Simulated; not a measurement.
**CH3Br: vertical energies of changing the electron count, by script**

What does it cost to change the electron count of CH3Br? A script is to give vertical energies of changing the electron count; the system is CH3Br. SMILES: CBr.

Computed with the Python package of the program. Level of theory: PBE/def2-SVPD.

**Measured values to compare with.**

Bromomethane is a symmetric top of C₃ᵥ symmetry, in which a polar single bond along the threefold axis joins a methyl group to bromine. The values below are compiled ones from reference works, and serve as a guide rather than as a fine test of a calculation.

The length of the C–Br bond is given as 1.939 Å from spectroscopy [6], as 1.936 Å in an older literature value [7] and as 193 pm [5]. The rotational constant B, perpendicular to the axis, is 9568.19 MHz [12]; the ground-state B₀ of 0.319160 cm⁻¹ [1] is the same result in other units. Its size fits the isotopologue with ⁷⁹Br, whose mass is the one to use in a comparison.

The polarity of the bond shows in the gas-phase dipole moment, listed as 1.82 D [2], 1.822 D [3] and 1.81 D [4]. The mean polarisability is 5.51 × 10⁻²⁴ cm³, an older value [17].

Infrared spectroscopy of the gas gives all six fundamentals. The C–Br stretch ν₃ lies at 611 cm⁻¹, the methyl rock ν₆ at 953.8 cm⁻¹, and the symmetric and degenerate methyl deformations ν₂ and ν₅ at 1305.1 and 1443.1 cm⁻¹ [1]. The symmetric and degenerate C–H stretches, ν₁ and ν₄, are at 2972 and 3056.3 cm⁻¹ [1]. These are observed, anharmonic frequencies: harmonic ones would be higher, by roughly 4 % for the C–H stretches and by only 1 or 2 % for the C–Br stretch.

Breaking the C–Br bond to give CH₃ and Br takes 294 kJ/mol [5]. A static well depth computed without spin-orbit coupling should be larger, for two reasons. The molecule loses roughly 17 kJ/mol of zero-point energy on dissociation, and spin-orbit coupling lowers the free bromine atom by roughly 15 kJ/mol.

The standard enthalpy of formation of the gas is −35.5 kJ/mol in one reference work [10] and −35.4 kJ/mol in another [11]. An older compilation has −8.4 kcal/mol at 298 K, or about −35 kJ/mol, and −4.72 kcal/mol at 0 K [9]. The two temperatures thus differ by 3.7 kcal/mol, and a computed value has to be matched to the right one. By convention the standard state of bromine at 298 K is the liquid, not gaseous Br₂.

The lone pairs on bromine govern the remaining energies. The first ionisation potential is 10.54 eV, a literature value quoted in a reference work [16], and the proton affinity is 664.2 kJ/mol [8]. In the ultraviolet, the A–X absorption is a continuum with its maximum at 49000 cm⁻¹ [1]; this is the top of a broad band, not an adiabatic excitation energy.

Methyl proton shifts of 2.69 ppm [13], 2.7 ppm [14] and, relative to tetramethylsilane, 2.68 ppm [15] are also tabulated. They are probably solution values, and so are doubtful as data for the free molecule.

Sources

[1] a printed reference work, on electronic states and constants of methyl halide molecules
[2] a printed reference work, on dipole moments of bonds and organic groups
[3] a printed reference work, on permittivity and dipole moments of gases
[4] a printed reference work, on selected electric dipole moments of small molecules
[5] a printed reference work, on naming, properties and preparation of alkyl halides
[6] a printed reference work, on bond lengths and angles of small carbon compounds
[7] a printed reference work, on hydrolysis kinetics and structure of acyl halides
[8] a printed reference work, on gas-phase proton affinities of small molecules
[9] a printed reference work, on thermochemical properties of small carbon compounds
[10] a printed reference work, on standard thermodynamic properties of carbon compounds
[11] a printed reference work, on standard thermodynamic properties of chemical substances
[12] a printed reference work, on rotational energy levels of symmetric rotor molecules
[13] a printed reference work, on organic acidities, proton shifts and infrared bands
[14] a printed reference work, on proton NMR shifts, units and azeotrope tables
[15] a printed reference work, on proton NMR chemical shifts and substituent effects
[16] a printed reference work, on ion-molecule reactions of neopentane with additives
[17] a printed reference work, on dielectric and polar properties of organic molecules

The values used for the comparison:

A printed reference work, data compilation reports, for the gas of CH3Br: ionisation energy 10.541 eV.

How close the calculation comes is told below.

**1. The structure**

Bond lengths: C1–Br2 1.935 Å, C1–H3 1.091 Å, C1–H4 1.091 Å, C1–H5 1.091 Å. Angles: Br2–C1–H3 108.1°, Br2–C1–H4 108.1°, Br2–C1–H5 108.1°, H3–C1–H4 110.8°, H3–C1–H5 110.8°, H4–C1–H5 110.8°.

The script holds or builds the structure itself.

**2. Script**

Contents of ip_ch3br.py:

```python
"""Vertical ionisation energy and electron affinity of CH3Br."""

import dft as az


def single_point(molecule, charge=0, unpaired=0):
    calc = (
        molecule.calculation()
        .basis(gaussian="def2-SVPD")
        .functional("PBE")
    )
    if charge:
        calc = calc.charge(charge)
    if unpaired:
        calc = calc.spin("collinear", total=unpaired)
    report = calc.run(threads=1).report
    if report["published_state_doubts"]:
        print("  doubts:", report["published_state_doubts"])
    return report["free_energy_ev"]

ch3br = (
    az.Crystal.molecule()
    .atom("C", [-0.1838, -0.0053, -0.0039])
    .atom("Br", [1.7499, 0.0503, 0.037])
    .atom("H", [-0.4865, -0.6467, -0.8328])
    .atom("H", [-0.5487, 1.0127, -0.1477])
    .atom("H", [-0.5309, -0.4111, 0.9474])
)

# total-energy differences at one geometry
parent = single_point(ch3br, 0, 0)
cation = single_point(ch3br, 1, 1)
print(f"E(N)   = {parent:.5f} eV")
print(f"E(N-1) = {cation:.5f} eV  (1 unpaired)")
print(f"vertical ionisation energy {cation - parent:.3f} eV")
anion = single_point(ch3br, -1, 1)
print(f"E(N+1) = {anion:.5f} eV  (1 unpaired)")
print(f"vertical electron affinity {parent - anion:.3f} eV" + ("" if anion < parent else " (unbound in this basis)"))
print(f"fundamental gap IP - EA = {cation + anion - 2 * parent:.3f} eV")
```

**3. The input behind the calls**

The package turns the script's settings into the engine's input (first run):

```yaml
crystal:
  periodic: [false, false, false]
  atoms:
    - { symbol: C, position_ang: [-0.1838, -0.0053, -0.0039] }
    - { symbol: Br, position_ang: [1.7499, 0.0503, 0.037] }
    - { symbol: H, position_ang: [-0.4865, -0.6467, -0.8328] }
    - { symbol: H, position_ang: [-0.5487, 1.0127, -0.1477] }
    - { symbol: H, position_ang: [-0.5309, -0.4111, 0.9474] }
basis:
  gaussian:
    orbitals: def2-SVPD
hamiltonian:
  xc: pbe
```

**4. Running it**

On the command line:

```bash
$ python ip_ch3br.py
```

The log of the run:

```text
E(N)   = -71111.01164 eV
E(N-1) = -71100.47178 eV  (1 unpaired)
vertical ionisation energy 10.540 eV
E(N+1) = -71109.85457 eV  (1 unpaired)
vertical electron affinity -1.157 eV (unbound in this basis)
fundamental gap IP - EA = 11.697 eV
```

It took 40 s on 1 thread of Arm Neoverse V1, shared host; peak memory 0.24 GiB.

**5. Inputs of later runs**

The engine's inputs for the other runs:

Run 2, against run 1:

```diff
@@ -13,0 +14,4 @@
+magnetization:
+  spin_polarized: true
+  initial_magnetization: 1.0
+total_charge: 1.0
```

Run 3, against run 1:

```diff
@@ -13,0 +14,4 @@
+magnetization:
+  spin_polarized: true
+  initial_magnetization: 1.0
+total_charge: -1.0
```

**6. What each run gave**

From the records of these 3 runs:

```csv
run,system,unpaired or total moment,energy (eV),<S²>,SCF cycles,CPU time (s)
1,CH3Br,not set,-71111.0116,0.00,16,1.6
2,"CH3Br, charge +1",1,-71100.4718,0.75,85,33
3,"CH3Br, charge -1",1,-71109.8546,0.75,28,4.3
```

Totals carry meaning only in balanced differences at one level of theory.

**7. What came out**

| quantity | value |
| --- | --- |
| vertical ionisation energy | 10.540 eV |
| vertical electron affinity | -1.157 eV |
| runs compared | 3 |

In words: The ionisation energy is a difference of two total energies at the neutral geometry. Measured ionisation energy of CH3Br: 10.541 eV (a printed reference work, data compilation). This calculation gives 10.54 eV (0.0 %). 2 values of this kind are on record (10.541 to 13.5 eV); this one was drawn at random among those near the lowest. The calculated value is vertical, at the geometry of the script. The added electron isn't bound in this basis, so the negative affinity reflects the basis as much as the molecule. At this unrelaxed geometry removing an electron costs 10.54 eV and an added one is unbound in this basis (by 1.16 eV). Reading the output:
- The geometry is a force-field or estimated start, not a minimum of this method, and the basis set is short of its limit. All parts are taken at fixed geometry, without zero-point energy. At an unrelaxed start these energies can be a whole eV from those at the minimum, and a small affinity can change sign.
- A negative electron affinity means that the anion is unbound here; its size hangs on the basis and tends to about zero as the basis grows, and so does its part in any gap built on it.
